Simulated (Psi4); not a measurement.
# UB2PLYP/cc-pV5Z (density fitting, density fitting for correlation, sweep point 4) run of HS (SMILES [SH])

Aim: the vertical electron affinity of HS at UB2PLYP/cc-pV5Z (density fitting, density fitting for correlation, sweep point 4), from 2 runs. 

Program for the calculation: Psi4 1.11.

**What is known from experiment.**

HS is a diatomic radical with a single S–H σ bond and an unpaired electron in a π orbital that is essentially a sulfur 3p lone-pair orbital. All values here are taken from reference works.

The ground-state bond length is 1.341 Å [9], in line with the usual equilibrium distance. The harmonic frequency of the same state is 2697.0 cm⁻¹ [9]; this is an older value, and later measurements run from about the same figure to some 15 cm⁻¹ above it. The bond dissociation energy D₀ is given as 3.53 eV [8], which is low against the usual value of about 3.6 eV. As a D₀, it is smaller than the well depth of a calculated potential curve by the zero-point energy, about 0.17 eV.

The bond is only weakly polar, with a dipole moment of 0.758 D [7].

Removing an electron from the π shell takes 10.4219 ± 0.0004 eV [4]. Adding one fills that shell and gives closed-shell HS⁻; the electron affinity is listed as 2.319 ± 0.01 eV [5] and as 2.314 eV [6], a difference that lies within the uncertainty of the first.

For the gas-phase enthalpy of formation, the values are 143.0 ± 0.8 kJ/mol at 298 K [3], 138.5 ± 8 kJ/mol at 298 K [2] and 145 ± 20 kJ/mol [1]. They span 6.5 kJ/mol and agree within their uncertainties, the first being much the most tightly bounded.

Sources

[1] a printed reference work, on thermochemical and electrochemical data tables
[2] a printed reference work, on heats of formation of free radicals
[3] a printed reference work, on enthalpies of formation of free radicals
[4] a printed reference work, on ionisation energies of gas-phase atoms and small molecules
[5] a printed reference work, on electron affinities from negative-ion charge transfer reactions
[6] a printed reference work, on electron affinities and ionization of atoms and molecules
[7] a printed reference work, on electric dipole moments of small molecules
[8] a printed reference work, on spectroscopic constants of diatomic molecules
[9] a printed reference work, on ab initio calculations of small molecule properties

This is context; the session makes no direct comparison.

**1. The structure to begin with**

HS has 2 atoms, charge 0, and is taken as a doublet. As SMILES, `[SH]`. The shape is that of a GFN2-xTB optimisation.

Bond lengths: S1–H2 1.330 Å.

**2. The energy at UB2PLYP/cc-pV5Z (density fitting, density fitting for correlation, sweep point 4)**

Contents of input.inp:

```
memory 1600 MB

molecule {
  0 2
  S      1.07338334    -0.35086545     0.55197010
  H     -1.07338334     0.35086545    -0.55197010
  units bohr
  symmetry c1
}

set {
  basis                cc-pV5Z
  reference            uks
  puream               true
  scf_type             df
  dft_radial_points    99
  dft_spherical_points 590
  num_frozen_docc      5
  maxiter              150
}

energy_value, wavefunction = energy('b2plyp', return_wfn=True)
```

Started as:

```bash
$ psi4 -n 1 input.inp input.out
```

input.out:

```text
[...]
  Running in c1 symmetry.
[...]
  Nuclear repulsion =    6.364600572385179
[...]
  Multiplicity = 2
[...]
  Nalpha       = 9
  Nbeta        = 8
[...]
    Number of basis functions: 150
[...]
   @DF-UKS iter   1:  -398.56737102464086   -3.26020e-01   2.03866e-03 DIIS/ADIIS
[...]
   @DF-UKS iter   7:  -398.58866249286876   -1.11725e-07   5.67157e-07 DIIS
[...]
   @S^2 Observed:                7.572305388E-01
[...]
    Orbital Energies [Eh]
    ---------------------
    Alpha Occupied:
       1A    -90.182399     2A     -8.390544     3A     -6.247862
       4A     -6.233801     5A     -6.228869     6A     -0.844878
       7A     -0.474512     8A     -0.384296     9A     -0.329909
    Alpha Virtual:
      10A      0.041677    11A      0.121999    12A      0.183590
      13A      0.190604    14A      0.197647    15A      0.271020
      16A      0.295023    17A      0.302605    18A      0.318088
      19A      0.319169    20A      0.481090    21A      0.596998
      22A      0.610171    23A      0.676607    24A      0.813288
      25A      0.813297    26A      0.822372    27A      0.822684
[...]
  @DF-UKS Final Energy:  -398.58866249286876
   => Energetics <=
    Nuclear Repulsion Energy =              6.3646005723851786
    One-Electron Energy =                -562.9476160173009021
    Two-Electron Energy =                 170.3974693470059094
    DFT Exchange-Correlation Energy =     -12.4031163949589676
    Empirical Dispersion Energy =           0.0000000000000000
    VV10 Nonlocal Energy =                  0.0000000000000000
    Total Energy =                       -398.5886624928688207
[...]
 Multipole Moments:
 ------------------------------------------------------------------------------------
     Multipole            Electronic (a.u.)      Nuclear  (a.u.)        Total (a.u.)
 ------------------------------------------------------------------------------------
 L = 1.  Multiply by 2.5417464519 to convert [e a0] to [Debye]
 Dipole X            :         -0.0000000           -0.0000000           -0.0000000
 Dipole Y            :         -0.0000000            0.0000000           -0.0000000
 Dipole Z            :          0.8844505           -1.2079336           -0.3234831
 Magnitude           :                                                    0.3234831
[...]
```

Wall time 11 s (1 thread of Intel Xeon Platinum 8375C at 2.90GHz (Ice Lake), shared host); peak memory 0.99 GiB.

**3. The singlet anion at the same level**

Contents of input.inp:

```
memory 1600 mb

molecule {
  -1 1
  S      1.07338334    -0.35086545     0.55197010
  H     -1.07338334     0.35086545    -0.55197010
  units bohr
  symmetry c1
}

set basis cc-pV5Z
set puream true
set scf_type df
set dft_radial_points 99
set dft_spherical_points 590
set num_frozen_docc 5

energy('b2plyp')
```

Started as:

```bash
$ psi4 -n 1 input.inp input.out
```

input.out:

```text
[...]
  Running in c1 symmetry.
[...]
  Nuclear repulsion =    6.364600572385179
[...]
  Multiplicity = 1
[...]
  Nalpha       = 9
  Nbeta        = 9
[...]
    Number of basis functions: 150
[...]
   @DF-RKS iter   1:  -398.52834626339023   -2.86995e-01   3.41559e-03 DIIS/ADIIS
[...]
   @DF-RKS iter   7:  -398.65267977059921   -6.50151e-08   1.53730e-07 DIIS
[...]
    Orbital Energies [Eh]
    ---------------------
    Doubly Occupied:
       1A    -89.845111     2A     -8.054249     3A     -5.901542
       4A     -5.897283     5A     -5.897283     6A     -0.508392
       7A     -0.172800     8A     -0.026495     9A     -0.026495
[...]
  @DF-RKS Final Energy:  -398.65267977059921
   => Energetics <=
    Nuclear Repulsion Energy =              6.3646005723851786
    One-Electron Energy =                -568.4441407051729129
    Two-Electron Energy =                 175.9426985302329740
    DFT Exchange-Correlation Energy =     -12.5158381680443327
    Empirical Dispersion Energy =           0.0000000000000000
    VV10 Nonlocal Energy =                  0.0000000000000000
    Total Energy =                       -398.6526797705991498
[...]
 Multipole Moments:
 ------------------------------------------------------------------------------------
     Multipole            Electronic (a.u.)      Nuclear  (a.u.)        Total (a.u.)
 ------------------------------------------------------------------------------------
 L = 1.  Multiply by 2.5417464519 to convert [e a0] to [Debye]
 Dipole X            :         -0.0000000           -0.0000000           -0.0000000
 Dipole Y            :         -0.0000000            0.0000000           -0.0000000
 Dipole Z            :          1.0119029           -1.2079336           -0.1960306
 Magnitude           :                                                    0.1960306
[...]
```

Wall time 7.5 s (1 thread of Intel Xeon Platinum 8375C at 2.90GHz (Ice Lake), shared host); peak memory 0.99 GiB.

**4. Results**

Level: UB2PLYP/cc-pV5Z (density fitting, density fitting for correlation, sweep point 4), 5 core orbitals frozen.

| quantity | value |
| --- | --- |
| doublet HS: total energy | -398.64468 Eh |
| doublet HS: HOMO energy (SCF part's orbitals) (highest over α and β) | -8.55 eV |
| doublet HS: LUMO energy (SCF part's orbitals) (lowest over α and β) | -2.87 eV |
| doublet HS: ⟨S²⟩ | 0.757 |
| singlet anion: total energy | -398.72394 Eh |
| singlet anion: HOMO energy (SCF part's orbitals) | -0.72 eV |
| singlet anion: LUMO energy (SCF part's orbitals) | 6.51 eV |
| singlet anion: HOMO–LUMO gap (to an unbound level, set by the basis) | 7.23 eV |
| vertical electron affinity (to the singlet anion) | 2.157 eV |

At fixed nuclei the extra electron is bound by 2.16 eV (50 kcal/mol).
